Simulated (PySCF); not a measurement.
# OsO4: NMR shieldings, spin-spin couplings, relativistic core levels, part 2 of 3

PySCF 2.14.0. Atoms count from 0. The steps go on from the part before.

### Step 5. Relativistic core levels: PBE0/pcJ-1 Os:dyall-v2z, spin–orbit

What the job is given:

```
{"job": {"kind": "hxps", "xc": "PBE0", "basis": {"default": "pcJ-1", "Os": "dyall-v2z"}, "rel": "so", "holes": [[1, "4f"], [1, "4d"]]}, "charge": 0, "multiplicity": 1}
O      0.993291    -0.507120     1.804066
Os     0.465579     0.654952     0.692663
O     -0.305879     1.914453     1.519588
O      1.795662     1.267788    -0.156378
O     -0.620441    -0.056118    -0.394103
```

With the program's defaults for keys left out, this is: PBE0/pcJ-1 Os:dyall-v2z core ionisation, delta-SCF with one localised hole, X2C with spin-orbit coupling, screened-nuclear two-electron part, Gaussian nuclei, gas phase.

Log:

```text
spin-free SCF
coarse grid: 29680 points
cycle   1  E = -17553.2984057747  dE =  2.382e+00  |g| = 4.485e+00  |ddm| = 2.771e+00
cycle   2  E = -17537.6377816594  dE =  1.566e+01  |g| = 1.299e+01  |ddm| = 1.207e+01
cycle   3  E = -17554.7073145429  dE = -1.707e+01  |g| = 3.297e+00  |ddm| = 9.136e+00
cycle   4  E = -17556.2476479472  dE = -1.540e+00  |g| = 5.264e-01  |ddm| = 1.653e+00
cycle   5  E = -17556.2074105759  dE =  4.024e-02  |g| = 5.424e-01  |ddm| = 3.065e-01
cycle   6  E = -17556.2467873368  dE = -3.938e-02  |g| = 1.991e-01  |ddm| = 2.745e-01
cycle   7  E = -17556.2541404150  dE = -7.353e-03  |g| = 2.794e-02  |ddm| = 1.075e-01
cycle   8  E = -17556.2542433602  dE = -1.029e-04  |g| = 9.924e-03  |ddm| = 1.555e-02
cycle   9  E = -17556.2542518387  dE = -8.479e-06  |g| = 7.210e-03  |ddm| = 7.955e-03
cycle  10  E = -17556.2542613585  dE = -9.520e-06  |g| = 1.045e-03  |ddm| = 3.614e-03
final grid: 60608 points
cycle  11  E = -17556.2538488134  dE = -7.873e-05  |g| = 4.435e-02  |ddm| = 2.125e-03
cycle  12  E = -17556.2538357984  dE =  1.301e-05  |g| = 1.069e-02  |ddm| = 5.840e-03
cycle  13  E = -17556.2537159991  dE =  1.198e-04  |g| = 3.242e-02  |ddm| = 1.795e-02
cycle  14  E = -17556.2538497526  dE = -1.338e-04  |g| = 1.404e-03  |ddm| = 1.362e-02
cycle  15  E = -17556.2538501018  dE = -3.492e-07  |g| = 9.884e-05  |ddm| = 6.874e-04
cycle  16  E = -17556.2538501029  dE = -1.193e-09  |g| = 3.261e-05  |ddm| = 4.913e-05
converged SCF energy = -17556.2538501029
two-component SCF
cycle   1  E = -17547.6436422397  dE = -1.755e+04  |FDS-SDF| = 4.740e+02
cycle   2  E = -17570.6718301243  dE = -2.303e+01  |FDS-SDF| = 1.520e+00
cycle   3  E = -17570.6764640539  dE = -4.634e-03  |FDS-SDF| = 1.286e-01
cycle   4  E = -17570.6758577236  dE =  6.063e-04  |FDS-SDF| = 1.685e-01
cycle   5  E = -17570.6768711151  dE = -1.013e-03  |FDS-SDF| = 3.928e-02
cycle   6  E = -17570.6770481956  dE = -1.771e-04  |FDS-SDF| = 1.341e-02
cycle   7  E = -17570.6770873092  dE = -3.911e-05  |FDS-SDF| = 2.475e-03
cycle   8  E = -17570.6770942966  dE = -6.987e-06  |FDS-SDF| = 6.026e-04
cycle   9  E = -17570.6770945587  dE = -2.622e-07  |FDS-SDF| = 2.568e-04
cycle  10  E = -17570.6770946269  dE = -6.811e-08  |FDS-SDF| = 1.379e-04
cycle  11  E = -17570.6770946422  dE = -1.538e-08  |FDS-SDF| = 1.845e-04
cycle  12  E = -17570.6770946531  dE = -1.085e-08  |FDS-SDF| = 2.257e-05
converged, E = -17570.6770946531

Field gradients (au) and densities at the nuclei (bohr^-3)
atom        Vxx        Vyy        Vzz        centre      nuclear mean
  0 O     -0.2139    -0.2144     0.4283        311.851        311.841
  1 Os    -0.0050    -0.0145     0.0195    1678636.153    1549391.840
  2 O     -0.2137    -0.2147     0.4284        311.851        311.841
  3 O     -0.2135    -0.2146     0.4281        311.851        311.841
  4 O     -0.2135    -0.2149     0.4284        311.851        311.841
without picture change
  1 Os                           0.0235                   4329038.685

Core orbital energies (eV)
atom   shell        mean    spread
  1 Os 1s       -73765.133   0.000
  1 Os 2s       -12885.963   0.000
  1 Os 3s        -3019.980   0.000
  1 Os 4s         -650.723   0.000
  1 Os 5s         -101.500   0.000
  1 Os 2p1/2    -12331.662   0.000
  1 Os 2p3/2    -10804.671   0.000
  1 Os 3p1/2     -2772.491   0.000
  1 Os 3p3/2     -2437.563   0.000
  1 Os 4p1/2      -546.519   0.000
  1 Os 4p3/2      -467.492   0.000
  1 Os 5p1/2       -68.744   0.000
  1 Os 5p3/2       -56.381   0.001
  1 Os 3d3/2     -2024.555   0.000
  1 Os 3d5/2     -1952.247   0.000
  1 Os 4d3/2      -296.472   0.000
  1 Os 4d5/2      -281.648   0.001
  1 Os 4f5/2       -63.779   0.010
  1 Os 4f7/2       -60.941   0.015

hole in 4f7/2 of atom 1
cycle   1  E = -17567.8116865501  dE = -1.757e+04  |FDS-SDF| = 3.100e+00
cycle   2  E = -17566.2822578391  dE =  1.529e+00  |FDS-SDF| = 5.810e+00
cycle   3  E = -17568.2152621115  dE = -1.933e+00  |FDS-SDF| = 7.125e-01
cycle   4  E = -17568.2682678300  dE = -5.301e-02  |FDS-SDF| = 4.083e-01
cycle   5  E = -17568.2909373138  dE = -2.267e-02  |FDS-SDF| = 1.621e-02
cycle   6  E = -17568.2909431910  dE = -5.877e-06  |FDS-SDF| = 2.025e-02
cycle   7  E = -17568.2910063155  dE = -6.312e-05  |FDS-SDF| = 8.439e-03
cycle   8  E = -17568.2910241002  dE = -1.778e-05  |FDS-SDF| = 1.956e-03
cycle   9  E = -17568.2910294080  dE = -5.308e-06  |FDS-SDF| = 1.486e-03
cycle  10  E = -17568.2910318058  dE = -2.398e-06  |FDS-SDF| = 1.829e-03
cycle  11  E = -17568.2910287551  dE =  3.051e-06  |FDS-SDF| = 2.039e-03
cycle  12  E = -17568.2910278090  dE =  9.461e-07  |FDS-SDF| = 7.012e-04
cycle  13  E = -17568.2910283170  dE = -5.080e-07  |FDS-SDF| = 6.281e-04
cycle  14  E = -17568.2910285803  dE = -2.632e-07  |FDS-SDF| = 5.868e-04
cycle  15  E = -17568.2910286781  dE = -9.784e-08  |FDS-SDF| = 6.110e-04
cycle  16  E = -17568.2910283756  dE =  3.025e-07  |FDS-SDF| = 4.956e-04
cycle  17  E = -17568.2910283582  dE =  1.736e-08  |FDS-SDF| = 4.368e-04
cycle  18  E = -17568.2910284182  dE = -5.996e-08  |FDS-SDF| = 2.308e-04
converged, E = -17568.2910284182
hole in 4d5/2 of atom 1
cycle   1  E = -17559.6422051086  dE = -1.756e+04  |FDS-SDF| = 3.463e+00
cycle   2  E = -17557.9618796056  dE =  1.680e+00  |FDS-SDF| = 6.334e+00
cycle   3  E = -17560.0686703072  dE = -2.107e+00  |FDS-SDF| = 8.230e-01
cycle   4  E = -17560.1530560656  dE = -8.439e-02  |FDS-SDF| = 3.749e-01
cycle   5  E = -17560.1716877294  dE = -1.863e-02  |FDS-SDF| = 1.921e-02
cycle   6  E = -17560.1717258794  dE = -3.815e-05  |FDS-SDF| = 1.482e-02
cycle   7  E = -17560.1717524079  dE = -2.653e-05  |FDS-SDF| = 9.529e-03
cycle   8  E = -17560.1717720115  dE = -1.960e-05  |FDS-SDF| = 1.684e-03
cycle   9  E = -17560.1717744897  dE = -2.478e-06  |FDS-SDF| = 5.728e-04
cycle  10  E = -17560.1717749009  dE = -4.111e-07  |FDS-SDF| = 5.191e-04
cycle  11  E = -17560.1717749701  dE = -6.927e-08  |FDS-SDF| = 2.992e-04
converged, E = -17560.1717749701

Core binding energies (eV)
atom   line    delta-SCF   -orbital   splitting
  1 Os 4f7/2      64.931      60.94     2.838
  1 Os 4d5/2     285.864     281.65    14.824
```

Run time: 5.3 min. Hardware: 1 thread of Arm Neoverse V2, shared host; peak memory 1.4 GiB.

In short:

| quantity | value |
| --- | --- |
| energy from spin-orbit coupling | -14.4232 Eh |

### Step 6. NMR shieldings: PBE0/pcJ-1 Os:dyall-v2z, non-relativistic

What the job is given:

```
{"job": {"kind": "hnmr", "xc": "PBE0", "basis": {"default": "pcJ-1", "Os": "dyall-v2z"}, "rel": "nr"}, "charge": 0, "multiplicity": 1}
O      0.993291    -0.507120     1.804066
Os     0.465579     0.654952     0.692663
O     -0.305879     1.914453     1.519588
O      1.795662     1.267788    -0.156378
O     -0.620441    -0.056118    -0.394103
```

With the program's defaults for keys left out, this is: PBE0/pcJ-1 Os:dyall-v2z GIAO NMR shielding, non-relativistic, Gaussian nuclei, gas phase.

Log:

```text
non-relativistic SCF
coarse grid: 29680 points
cycle   1  E = -16588.3539302692  dE = -2.547e+03  |g| = 3.066e+01  |ddm| = 7.282e+00
cycle   2  E = -16565.5551950991  dE =  2.280e+01  |g| = 2.232e+01  |ddm| = 1.398e+01
cycle   3  E = -16485.2442418952  dE =  8.031e+01  |g| = 3.283e+01  |ddm| = 1.894e+01
cycle   4  E = -16592.6240833179  dE = -1.074e+02  |g| = 5.099e+00  |ddm| = 1.334e+01
cycle   5  E = -16582.8786533923  dE =  9.745e+00  |g| = 8.830e+00  |ddm| = 7.169e+00
cycle   6  E = -16593.8207485461  dE = -1.094e+01  |g| = 2.347e+00  |ddm| = 5.963e+00
cycle   7  E = -16594.1262483478  dE = -3.055e-01  |g| = 1.786e+00  |ddm| = 8.262e-01
cycle   8  E = -16594.3429352701  dE = -2.167e-01  |g| = 1.316e+00  |ddm| = 8.036e-01
cycle   9  E = -16594.5088833076  dE = -1.659e-01  |g| = 4.602e-01  |ddm| = 6.959e-01
cycle  10  E = -16594.4738253429  dE =  3.506e-02  |g| = 6.237e-01  |ddm| = 4.936e-01
cycle  11  E = -16594.5472182530  dE = -7.339e-02  |g| = 6.328e-02  |ddm| = 3.216e-01
cycle  12  E = -16594.5476919861  dE = -4.737e-04  |g| = 2.100e-02  |ddm| = 2.947e-02
cycle  13  E = -16594.5477576803  dE = -6.569e-05  |g| = 9.805e-03  |ddm| = 1.452e-02
cycle  14  E = -16594.5477758372  dE = -1.816e-05  |g| = 9.812e-04  |ddm| = 5.142e-03
cycle  15  E = -16594.5477760201  dE = -1.829e-07  |g| = 2.159e-04  |ddm| = 6.007e-04
final grid: 60608 points
cycle  16  E = -16594.5475446445  dE = -2.149e-07  |g| = 2.227e-03  |ddm| = 8.141e-04
cycle  17  E = -16594.5475439762  dE =  6.683e-07  |g| = 1.949e-03  |ddm| = 1.165e-03
cycle  18  E = -16594.5475423197  dE =  1.656e-06  |g| = 3.558e-03  |ddm| = 2.630e-03
cycle  19  E = -16594.5475446822  dE = -2.362e-06  |g| = 2.465e-04  |ddm| = 1.705e-03
cycle  20  E = -16594.5475446885  dE = -6.326e-09  |g| = 1.724e-04  |ddm| = 1.629e-04
cycle  21  E = -16594.5475446915  dE = -2.983e-09  |g| = 6.784e-06  |ddm| = 5.961e-05
converged SCF energy = -16594.5475446915
check of the scalar solution
cycle   1  E = -16594.5475446913  dE = -1.659e+04  |FDS-SDF| = 6.784e-06
cycle   2  E = -16594.5475446914  dE = -4.729e-11  |FDS-SDF| = 9.789e-06
converged, E = -16594.5475446914

Field gradients (au) and densities at the nuclei (bohr^-3)
atom        Vxx        Vyy        Vzz        centre      nuclear mean
  0 O     -0.2295    -0.2302     0.4598        309.316        309.303
  1 Os    -0.0036    -0.0121     0.0157     310015.634     308169.256
  2 O     -0.2292    -0.2308     0.4600        309.316        309.303
  3 O     -0.2292    -0.2308     0.4601        309.316        309.303
  4 O     -0.2292    -0.2311     0.4603        309.316        309.303

Core orbital energies (eV)
atom   shell        mean    spread
  1 Os 1s       -67541.813   0.000
  1 Os 2s       -11212.594   0.000
  1 Os 3s        -2605.630   0.000
  1 Os 4s         -546.734   0.000
  1 Os 5s          -82.933   0.000
  1 Os 2p       -10757.758   0.000
  1 Os 3p        -2393.020   0.000
  1 Os 4p         -456.275   0.000
  1 Os 5p          -55.179   0.001
  1 Os 3d        -1997.643   0.000
  1 Os 4d         -290.949   0.002
  1 Os 4f          -71.721   0.019

Shielding tensors (ppm)
atom      isotropic    diamagn.    paramagn.     s11        s22        s33       span
  0 O      -735.21      401.83    -1137.04   -1031.94    -587.18    -586.51     445.43
  1 Os    -1353.27     9051.33   -10404.60   -1358.33   -1352.36   -1349.13       9.20
  2 O      -735.92      401.55    -1137.48   -1032.32    -588.53    -586.91     445.41
  3 O      -736.27      401.77    -1138.04   -1032.42    -589.05    -587.36     445.06
  4 O      -736.53      402.53    -1139.06   -1032.63    -589.33    -587.63     445.00
```

Run time: 73 s. Hardware: 1 thread of Arm Neoverse V2, shared host; peak memory 1.3 GiB.

### Step 7. Spin-spin couplings: PBE0/pcJ-1 Os:dyall-v2z, non-relativistic

What the job is given:

```
{"job": {"kind": "hj", "xc": "PBE0", "basis": {"default": "pcJ-1", "Os": "dyall-v2z"}, "rel": "nr", "atoms": [1]}, "charge": 0, "multiplicity": 1}
O      0.993291    -0.507120     1.804066
Os     0.465579     0.654952     0.692663
O     -0.305879     1.914453     1.519588
O      1.795662     1.267788    -0.156378
O     -0.620441    -0.056118    -0.394103
```

With the program's defaults for keys left out, this is: PBE0/pcJ-1 Os:dyall-v2z indirect spin-spin coupling, non-relativistic, Gaussian nuclei, gas phase.

Log:

```text
non-relativistic SCF
coarse grid: 29680 points
cycle   1  E = -16588.3539302692  dE = -2.547e+03  |g| = 3.066e+01  |ddm| = 7.282e+00
cycle   2  E = -16565.5551950991  dE =  2.280e+01  |g| = 2.232e+01  |ddm| = 1.398e+01
cycle   3  E = -16485.2442418952  dE =  8.031e+01  |g| = 3.283e+01  |ddm| = 1.894e+01
cycle   4  E = -16592.6240833179  dE = -1.074e+02  |g| = 5.099e+00  |ddm| = 1.334e+01
cycle   5  E = -16582.8786533923  dE =  9.745e+00  |g| = 8.830e+00  |ddm| = 7.169e+00
cycle   6  E = -16593.8207485461  dE = -1.094e+01  |g| = 2.347e+00  |ddm| = 5.963e+00
cycle   7  E = -16594.1262483478  dE = -3.055e-01  |g| = 1.786e+00  |ddm| = 8.262e-01
cycle   8  E = -16594.3429352701  dE = -2.167e-01  |g| = 1.316e+00  |ddm| = 8.036e-01
cycle   9  E = -16594.5088833076  dE = -1.659e-01  |g| = 4.602e-01  |ddm| = 6.959e-01
cycle  10  E = -16594.4738253429  dE =  3.506e-02  |g| = 6.237e-01  |ddm| = 4.936e-01
cycle  11  E = -16594.5472182530  dE = -7.339e-02  |g| = 6.328e-02  |ddm| = 3.216e-01
cycle  12  E = -16594.5476919861  dE = -4.737e-04  |g| = 2.100e-02  |ddm| = 2.947e-02
cycle  13  E = -16594.5477576803  dE = -6.569e-05  |g| = 9.805e-03  |ddm| = 1.452e-02
cycle  14  E = -16594.5477758372  dE = -1.816e-05  |g| = 9.812e-04  |ddm| = 5.142e-03
cycle  15  E = -16594.5477760201  dE = -1.829e-07  |g| = 2.159e-04  |ddm| = 6.007e-04
final grid: 60608 points
cycle  16  E = -16594.5475446445  dE = -2.149e-07  |g| = 2.227e-03  |ddm| = 8.141e-04
cycle  17  E = -16594.5475439762  dE =  6.683e-07  |g| = 1.949e-03  |ddm| = 1.165e-03
cycle  18  E = -16594.5475423197  dE =  1.656e-06  |g| = 3.558e-03  |ddm| = 2.630e-03
cycle  19  E = -16594.5475446822  dE = -2.362e-06  |g| = 2.465e-04  |ddm| = 1.705e-03
cycle  20  E = -16594.5475446885  dE = -6.326e-09  |g| = 1.724e-04  |ddm| = 1.629e-04
cycle  21  E = -16594.5475446915  dE = -2.983e-09  |g| = 6.784e-06  |ddm| = 5.961e-05
converged SCF energy = -16594.5475446915
two-component SCF
cycle   1  E = -16594.5475446914  dE = -1.659e+04  |FDS-SDF| = 6.784e-06
cycle   2  E = -16594.5475446916  dE = -1.419e-10  |FDS-SDF| = 9.790e-06
converged, E = -16594.5475446916

Indirect spin-spin couplings
  i        j     bonds      J/Hz   K/1e19 T2/J   anisotropy/Hz
  1 187Os   0  17O    1      -21.58      572.17       -84.4
  1 187Os   2  17O    1      -21.52      570.67       -84.4
  1 187Os   3  17O    1      -21.52      570.55       -84.4
  1 187Os   4  17O    1      -21.49      569.76       -84.4
```

Run time: 2.7 min. Hardware: 1 thread of Arm Neoverse V2, shared host; peak memory 1.1 GiB.

[end of part 2 of 3]
